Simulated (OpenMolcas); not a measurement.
**Cl2 (chlorine) at OLYP/def2-TZVP**

What is the vertical ionisation energy of Cl2 (chlorine) at OLYP/def2-TZVP? 

The calculation is run with OpenMolcas 26.06.

**Experimental background.**

Molecular chlorine, $\mathrm{Cl_2}$: measured properties

Chlorine is a diatomic gas under ordinary conditions. The values below are compiled ones from reference works and describe the gaseous molecule.

Spectroscopy gives an equilibrium bond length of $0.1989\ \mathrm{nm}$ [7]. Another compilation has $1.99\ \text{Å}$ [2], and an old value from band spectra is $1.98\ \text{Å}$ [8]. The harmonic constant of the stretching vibration is listed as $559.7\ \mathrm{cm^{-1}}$ [2]. An older spectroscopic value of $564.9\ \mathrm{cm^{-1}}$ [7] is doubtful, since it lies above the usual harmonic constant of about $560\ \mathrm{cm^{-1}}$, and the observed fundamental is lower still.

The spectroscopic dissociation energy $D_0$ is $2.481\ \mathrm{eV}$ [7]. The bond dissociation energy at $298\ \mathrm{K}$, from thermochemical data, is $58.2\ \mathrm{kcal/mol}$ [5], or about $2.5\ \mathrm{eV}$; the same figure is also tabulated simply as the bond energy [6]. The value at $298\ \mathrm{K}$ is expected to exceed $D_0$ by about $0.04\ \mathrm{eV}$, because it includes the thermal enthalpy of the atoms and the molecule. A static calculation without spin-orbit coupling should give a well deeper than $D_0$ by roughly $0.1\ \mathrm{eV}$, about one third of it from zero-point energy and the rest from the spin-orbit lowering of the two free atoms.

The first ionization energy is given as $11.48 \pm 0.01\ \mathrm{eV}$ [1] and as $11.50\ \mathrm{eV}$ [2]. For the electron affinity there are two older values, $2.44\ \mathrm{eV}$ [13] and $2.5\ \mathrm{eV}$ [12]. Both are close to the accepted adiabatic affinity of about $2.4\ \mathrm{eV}$; the vertical affinity is much smaller, as the bond lengthens considerably in the anion.

The mean polarizability volume is $4.50\ \text{Å}^3$ from molar refraction [11]. Other compiled values are $4.6 \times 10^{-30}\ \mathrm{m^3}$ [10] and an older $46.1 \times 10^{-25}\ \mathrm{cm^3}$ [9], which agree with each other at about $4.6\ \text{Å}^3$.

The molar heat capacity of the gas at constant pressure is $34.13\ \mathrm{J\,K^{-1}\,mol^{-1}}$ at $288.15\ \mathrm{K}$ and $1\ \mathrm{atm}$ [4]. At constant volume it is $6.01\ \mathrm{cal\,K^{-1}\,mol^{-1}}$ at room temperature [3], slightly below the usual value of roughly $6.1$ in the same unit.

Sources

[1] a printed reference work, on ionization potentials of molecular species
[2] a printed reference work, on atomic polarizabilities and spectroscopic constants of diatomic molecules
[3] a printed reference work, on kinetic theory and specific heats of gases
[4] a printed reference work, on heat capacities of gases and energy equipartition
[5] a printed reference work, on bond dissociation energies of gaseous molecules
[6] a printed reference work, on lone pairs, electronegativity and diatomic bond energies
[7] a printed reference work, on molecular spectroscopy data for small molecules
[8] a printed reference work, on interatomic potentials and constants of diatomic molecules
[9] a printed reference work, on high-pressure gas chromatography with supercritical mobile phases
[10] a printed reference work, on induced dipole interactions and molecular polarizabilities
[11] a printed reference work, on dipole moments and polarizabilities of small molecules
[12] a printed reference work, on ionization and excitation processes in gas plasmas
[13] a printed reference work, on molecular dipole moments, polarizabilities and electron affinities

The runs below aren't set against these values.

## (1) The structure to begin with

Cl2: 2 atoms, total charge 0, spin state singlet. SMILES: `ClCl`. The coordinates come from a GFN2-xTB relaxation.

Bond lengths: Cl1–Cl2 2.016 Å.

## (2) The energy at OLYP/def2-TZVP

job.input

```
* Cl2 Kohn-Sham DFT
&GATEWAY
BasLib
$CurrDir
Coord
2
bohr
Cl     1.62488101    -0.54104749     0.83310466
Cl    -1.62488101     0.54104749    -0.83310466
Basis
def2-TZVP
Group
NoSym
&SEWARD
GridInput
Grid=Coarse
End of Grid
&SCF
KSDFT
OLYP
PrOrbitals
0
```

The basis set def2-TZVP is read from a file made from the Basis Set Exchange's data (not shown).

The run is started by

```bash
export MOLCAS_MEM=1860
pymolcas job.input > job.log
```

What it wrote:

```text
--- Start Module: gateway ---
[...]
--- Stop Module: gateway /rc=_RC_ALL_IS_WELL_ ---
--- Start Module: seward ---
[...]
      Basis functions           74
--- Stop Module: seward /rc=_RC_ALL_IS_WELL_ ---
[...]
--- Start Module: scf ---
[...]
       Convergence after   9 Iterations
[...]
::    Total KS-DFT energy                            -920.4358561138
[...]
      Total spin, S                                     0.0000000000
[...]
      Total electronic charge=   34.000000
      Total            charge=   -0.000000
[...]
      Dipole Moment (debye):
      Origin of the operator (angstrom)=   -0.0000   -0.0000    0.0000
                   X=  9.5270E-14               Y= -3.9513E-14               Z=  6.0810E-14           Total=  1.1973E-13
      Quadrupole Moment (debye*angstrom):
[...]
--- Stop Module: scf /rc=_RC_ALL_IS_WELL_ ---
[...]
```

It took 3.9 s on 1 thread of Arm Neoverse V1, shared host; peak memory 0.43 GiB.

## (3) The doublet cation, same level

job.inp

```
* Cl2 Kohn-Sham DFT
&GATEWAY
BasLib = $CurrDir
Coord
2
bohr
Cl     1.62488101    -0.54104749     0.83310466
Cl    -1.62488101     0.54104749    -0.83310466
Basis = def2-TZVP
Group = NoSym
&SEWARD
GridInput
Grid=Coarse
End of Grid
&SCF
UHF
Charge = 1
Spin = 2
KSDFT = OLYP
PrOrbitals = 0
```

The basis set def2-TZVP is read from a file made from the Basis Set Exchange's data (not shown).

The run is started by

```bash
export MOLCAS_MEM=1860
pymolcas job.inp > job.log
```

What it wrote:

```text
--- Start Module: gateway ---
[...]
--- Stop Module: gateway /rc=_RC_ALL_IS_WELL_ ---
--- Start Module: seward ---
[...]
      Basis functions           74
--- Stop Module: seward /rc=_RC_ALL_IS_WELL_ ---
[...]
--- Start Module: scf ---
[...]
       Convergence after  34 Iterations
[...]
::    Total KS-DFT energy                            -920.0272475231
[...]
      Total spin, S                                     0.5011410647
[...]
      Total electronic charge=   33.000000
      Total            charge=    1.000000
[...]
      Dipole Moment (debye):
      Origin of the operator (angstrom)=   -0.0000   -0.0000    0.0000
                   X= -4.1357E-05               Y=  1.3771E-05               Z= -2.1205E-05           Total=  4.8474E-05
      Center of Charge (angstrom)
[...]
--- Stop Module: scf /rc=_RC_ALL_IS_WELL_ ---
[...]
```

Wall time 8.7 s (1 thread of Arm Neoverse V1, shared host); peak memory 0.43 GiB.

## (4) Outcome

Level: OLYP/def2-TZVP.

| quantity | value |
| --- | --- |
| singlet Cl2: total energy | -920.43586 Eh |
| singlet Cl2: dipole moment | 0.00 D |
| singlet Cl2: HOMO energy | -7.17 eV |
| singlet Cl2: LUMO energy | -4.22 eV |
| singlet Cl2: HOMO–LUMO gap | 2.96 eV |
| doublet cation: total energy | -920.02725 Eh |
| doublet cation: HOMO energy (highest over α and β) | -15.19 eV |
| doublet cation: LUMO energy (lowest over α and β) | -15.08 eV |
| doublet cation: ⟨S²⟩ | 0.752 |
| vertical ionisation energy (to the doublet cation) | 11.119 eV |

In words: Removing an electron at fixed nuclei costs 11.12 eV (1073 kJ/mol). The negative HOMO energy of the first species, 7.17 eV, lies 3.94 eV below that difference.
